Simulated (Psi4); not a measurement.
# ICl (iodine monochloride) at DSD-PBEP86/def2-TZVP (core potential, density fitting for correlation)

What is the vertical ionisation energy of ICl (iodine monochloride) at DSD-PBEP86/def2-TZVP (core potential, density fitting for correlation)? 

The calculation is run with Psi4 1.11.

4 further runs of the same task are left out: 4 that didn't finish.

**Experimental background.**

All values here are compiled ones from reference works and refer to the gas.

Thermochemistry gives a small positive enthalpy of formation from the elements. At 298 K it is 17.5 ± 0.1 kJ/mol [2], and another compilation has a standard value of 4.25 kcal/mol [1], about 18 kJ/mol. At 0 K the values are 19.1 ± 0.1 kJ/mol [2] and 4.574 ± 0.025 kcal/mol [3], which agree within their uncertainties. The reference state of iodine is the crystal, so a calculated formation enthalpy also needs the energy of solid iodine; the dissociation energy avoids this.

For dissociation into atoms, compiled thermochemical data give 49.6 kcal/mol at 298 K [4]. This is slightly low for that temperature, where the usual value is a little over 50 kcal/mol. Other compilations give an experimental bond energy of 50.5 kcal/mol [5] and a dissociation energy of 2.16 eV [6], about 50 kcal/mol. A static calculation without spin-orbit coupling overestimates the dissociation energy by roughly 0.35 eV, mostly because it misses the fine-structure lowering of the free iodine atom, and by a further 0.02 eV or so if zero-point energy is omitted.

Ionisation of the molecule requires 10.088 ± 0.01 eV [2].

For the bond length, a compilation based mainly on molecular spectroscopy gives 2.32 Å [7], and another gives 2.3207 Å [8].

Hyperfine structure in the microwave rotational spectrum gives a ³⁵Cl quadrupole coupling constant, eQq/h, of −82.5 MHz [10]; the same magnitude appears in a second compilation [9]. This is an older result, and later work gives about −86 MHz. For ¹²⁷I the compiled magnitude is 2944 MHz [9], also an old value, with later measurements slightly smaller.

Sources

[1] a printed reference work, on standard formation enthalpies of inorganic substances
[2] a printed reference work, on gas-phase ionization energies and ion thermochemistry of chlorine compounds
[3] a printed reference work, on enthalpies of formation of small gas molecules
[4] a printed reference work, on bond dissociation energies of gaseous molecules
[5] a printed reference work, on polar covalence and bond energies of gaseous halides
[6] a printed reference work, on electron affinities and diatomic molecule dissociation energies
[7] a printed reference work, on bond energies and bond lengths of simple molecules
[8] a printed reference work, on bond force constants and lengths of diatomic molecules
[9] a printed reference work, on nuclear quadrupole coupling in diatomic halides
[10] a printed reference work, on nuclear quadrupole coupling constants and chemical bonding

This is context; the session makes no direct comparison.

## 1. The structure to begin with

The species is ICl (2 atoms), meant as a singlet with charge 0. As SMILES, `ClI`. Geometry: relaxed at PBE0-D4/def2-TZVP.

Bond lengths: Cl1–I2 2.312 Å.

## 2. The energy at DSD-PBEP86/def2-TZVP (core potential, density fitting for correlation)

File cli_ase.py:

```python
import numpy as np
from ase.calculators.psi4 import Psi4
from ase import Atoms

mol = Atoms(['Cl', 'I'], positions=[
    [0.000000, 0.000000, -0.002580],
    [0.000000, 0.000000, 2.309100],
])
calc = Psi4(atoms=mol, method='dsd-pbep86', basis='def2-TZVP', memory='2200MB', num_threads=1, charge=0, multiplicity=1, label='cli', reference='rks')
calc.psi4.set_options({'puream': True, 'e_convergence': 1e-09, 'd_convergence': 1e-08, 'scf_type': 'pk', 'dft_radial_points': 99, 'dft_spherical_points': 590, 'num_frozen_docc': 9})
mol.calc = calc

print(f'energy: {mol.get_potential_energy():.6f} eV')
```

Run with:

```console
$ python cli_ase.py
```

cli.dat (excerpt; [...] marks lines left out):

```text
[...]
    !!!  WARNING: ECP capability is in beta. Please check occupations closely.  !!!
[...]
  Running in c1 symmetry.
[...]
  Nuclear repulsion =   97.288688112000784
[...]
  Multiplicity = 1
[...]
  Nalpha       = 21
  Nbeta        = 21
[...]
    Number of basis functions: 87
[...]
   @RKS iter   1:  -756.85533242270526   -2.66007e+00   6.34187e-03 ADIIS/DIIS
[...]
   @RKS iter  11:  -756.94971567886728   -1.70530e-12   4.32976e-09 DIIS
[...]
    Orbital Energies [Eh]
    ---------------------
    Doubly Occupied:
       1A   -103.705936     2A    -10.208811     3A     -7.774724
       4A     -7.769621     5A     -7.769621     6A     -7.475810
       7A     -5.394010     8A     -5.377210     9A     -5.377210
      10A     -2.213486    11A     -2.206919    12A     -2.206919
      13A     -2.190253    14A     -2.190252    15A     -1.034056
      16A     -0.828650    17A     -0.499603    18A     -0.466986
      19A     -0.466986    20A     -0.353008    21A     -0.353008
[...]
  @RKS Final Energy:  -756.94971567886728
   => Energetics <=
    Nuclear Repulsion Energy =             97.2886881120007843
    One-Electron Energy =               -1346.5882629328175426
    Two-Electron Energy =                 506.7813600218122474
    DFT Exchange-Correlation Energy =     -14.4315008798627371
    Empirical Dispersion Energy =           0.0000000000000000
    VV10 Nonlocal Energy =                  0.0000000000000000
    Total Energy =                       -756.9497156788672783
[...]
 Multipole Moments:
 ------------------------------------------------------------------------------------
     Multipole            Electronic (a.u.)      Nuclear  (a.u.)        Total (a.u.)
 ------------------------------------------------------------------------------------
 L = 1.  Multiply by 2.5417464519 to convert [e a0] to [Debye]
 Dipole X            :         -0.0000000            0.0000000           -0.0000000
 Dipole Y            :         -0.0000000            0.0000000           -0.0000000
 Dipole Z            :         35.1209602          -34.6282319            0.4927283
 Magnitude           :                                                    0.4927283
[...]
```

Standard output:

```text
energy: -20606.947154 eV
```

Wall time 3.6 s (1 thread of AMD EPYC 9R45 (Zen 5), shared host); peak memory 0.55 GiB.

## 3. The doublet cation at the same level

File input.json:

```json
{
  "schema_name": "qcschema_input",
  "schema_version": 1,
  "molecule": {
    "schema_name": "qcschema_molecule",
    "schema_version": 2,
    "symbols": ["Cl", "I"],
    "geometry": [0.0, 0.0, -0.00487549, 0.0, 0.0, 4.36356659],
    "molecular_charge": 1,
    "molecular_multiplicity": 2,
    "fix_symmetry": "c1",
    "fix_com": true,
    "fix_orientation": true
  },
  "driver": "energy",
  "model": {
    "method": "dsd-pbep86",
    "basis": "def2-TZVP"
  },
  "keywords": {
    "reference": "uks",
    "puream": true,
    "e_convergence": 1e-09,
    "d_convergence": 1e-08,
    "scf_type": "pk",
    "dft_radial_points": 99,
    "dft_spherical_points": 590,
    "num_frozen_docc": 9,
    "maxiter": 100
  }
}
```

Run with:

```console
$ psi4 --qcschema input.json -n 1 --memory 2200MB
```

stdout (excerpt; [...] marks lines left out):

```text
[...]
    !!!  WARNING: ECP capability is in beta. Please check occupations closely.  !!!
[...]
  Running in c1 symmetry.
[...]
  Nuclear repulsion =   97.288688327990840
[...]
  Multiplicity = 2
[...]
  Nalpha       = 21
  Nbeta        = 20
[...]
    Number of basis functions: 87
[...]
   @UKS iter   1:  -756.53168982304237   -2.33693e+00   4.98751e-03 ADIIS/DIIS
[...]
   @UKS iter  16:  -756.58231116398781   -5.22959e-12   4.83722e-09 DIIS
[...]
   @S^2 Observed:                7.599161026E-01
[...]
    Orbital Energies [Eh]
    ---------------------
    Alpha Occupied:
       1A   -103.971217     2A    -10.470939     3A     -8.035734
       4A     -8.034931     5A     -8.030220     6A     -7.790717
       7A     -5.706127     8A     -5.701050     9A     -5.684679
      10A     -2.527027    11A     -2.526185    12A     -2.510074
      13A     -2.508991    14A     -2.504199    15A     -1.294449
      16A     -1.130127    17A     -0.756634    18A     -0.743620
      19A     -0.716325    20A     -0.655731    21A     -0.621314
    Alpha Virtual:
      22A     -0.303203    23A     -0.006290    24A     -0.003517
      25A      0.012162    26A      0.013692    27A      0.013960
[...]
  @UKS Final Energy:  -756.58231116398781
   => Energetics <=
    Nuclear Repulsion Energy =             97.2886883279908403
    One-Electron Energy =               -1334.6964523210911011
    Two-Electron Energy =                 495.1626009707345020
    DFT Exchange-Correlation Energy =     -14.3371481416221158
    Empirical Dispersion Energy =           0.0000000000000000
    VV10 Nonlocal Energy =                  0.0000000000000000
    Total Energy =                       -756.5823111639878107
[...]
 Multipole Moments:
 ------------------------------------------------------------------------------------
     Multipole            Electronic (a.u.)      Nuclear  (a.u.)        Total (a.u.)
 ------------------------------------------------------------------------------------
 L = 1.  Multiply by 2.5417464519 to convert [e a0] to [Debye]
 Dipole X            :         -0.0000000            0.0000000           -0.0000000
 Dipole Y            :         -0.0000000            0.0000000           -0.0000000
 Dipole Z            :       -105.2892229          109.0062814            3.7170585
 Magnitude           :                                                    3.7170585
[...]
```

The result, in JSON:

```text
{
 "driver": "energy",
 "model": {
  "method": "dsd-pbep86",
  "basis": "def2-TZVP"
 },
 "success": true,
 "return_result": -756.9127444167,
 "properties": {
  "calcinfo_nbasis": 87,
  "calcinfo_nmo": 87,
  "calcinfo_nalpha": 21,
  "calcinfo_nbeta": 20,
  "calcinfo_natom": 2,
  "nuclear_repulsion_energy": 97.28868832799084,
  "return_energy": -756.9127444167,
  "scf_one_electron_energy": -1334.696452321091,
  "scf_two_electron_energy": 495.1626009707345,
  "scf_xc_energy": -14.337148141622116,
  "scf_dipole_moment": [-7.261852497560793e-09, -2.4525008506906443e-08, 3.717058497230255],
  "scf_total_energy": -756.5823111639878,
  "scf_iterations": 16
 }
}
```

Run time: 5.7 s. Hardware: 1 thread of AMD EPYC 9R45 (Zen 5), shared host; peak memory 0.54 GiB.

## 4. What came out

At DSD-PBEP86/def2-TZVP (core potential, density fitting for correlation), 9 core orbitals frozen:

```
                                                                quantity          value
                                               singlet ICl: total energy  -757.29135 Eh
                          singlet ICl: HOMO energy (SCF part's orbitals)       -9.61 eV
                          singlet ICl: LUMO energy (SCF part's orbitals)       -1.32 eV
                        singlet ICl: HOMO–LUMO gap (SCF part's orbitals)        8.28 eV
                                            doublet cation: total energy  -756.91274 Eh
doublet cation: HOMO energy (SCF part's orbitals) (highest over α and β)      -16.58 eV
 doublet cation: LUMO energy (SCF part's orbitals) (lowest over α and β)      -10.37 eV
                                                    doublet cation: ⟨S²⟩          0.760
                      vertical ionisation energy (to the doublet cation)      10.302 eV
```

What this shows: Removing an electron at fixed nuclei costs 10.30 eV (238 kcal/mol). The negative HOMO energy of the first species, 9.61 eV, lies 0.70 eV below that difference.
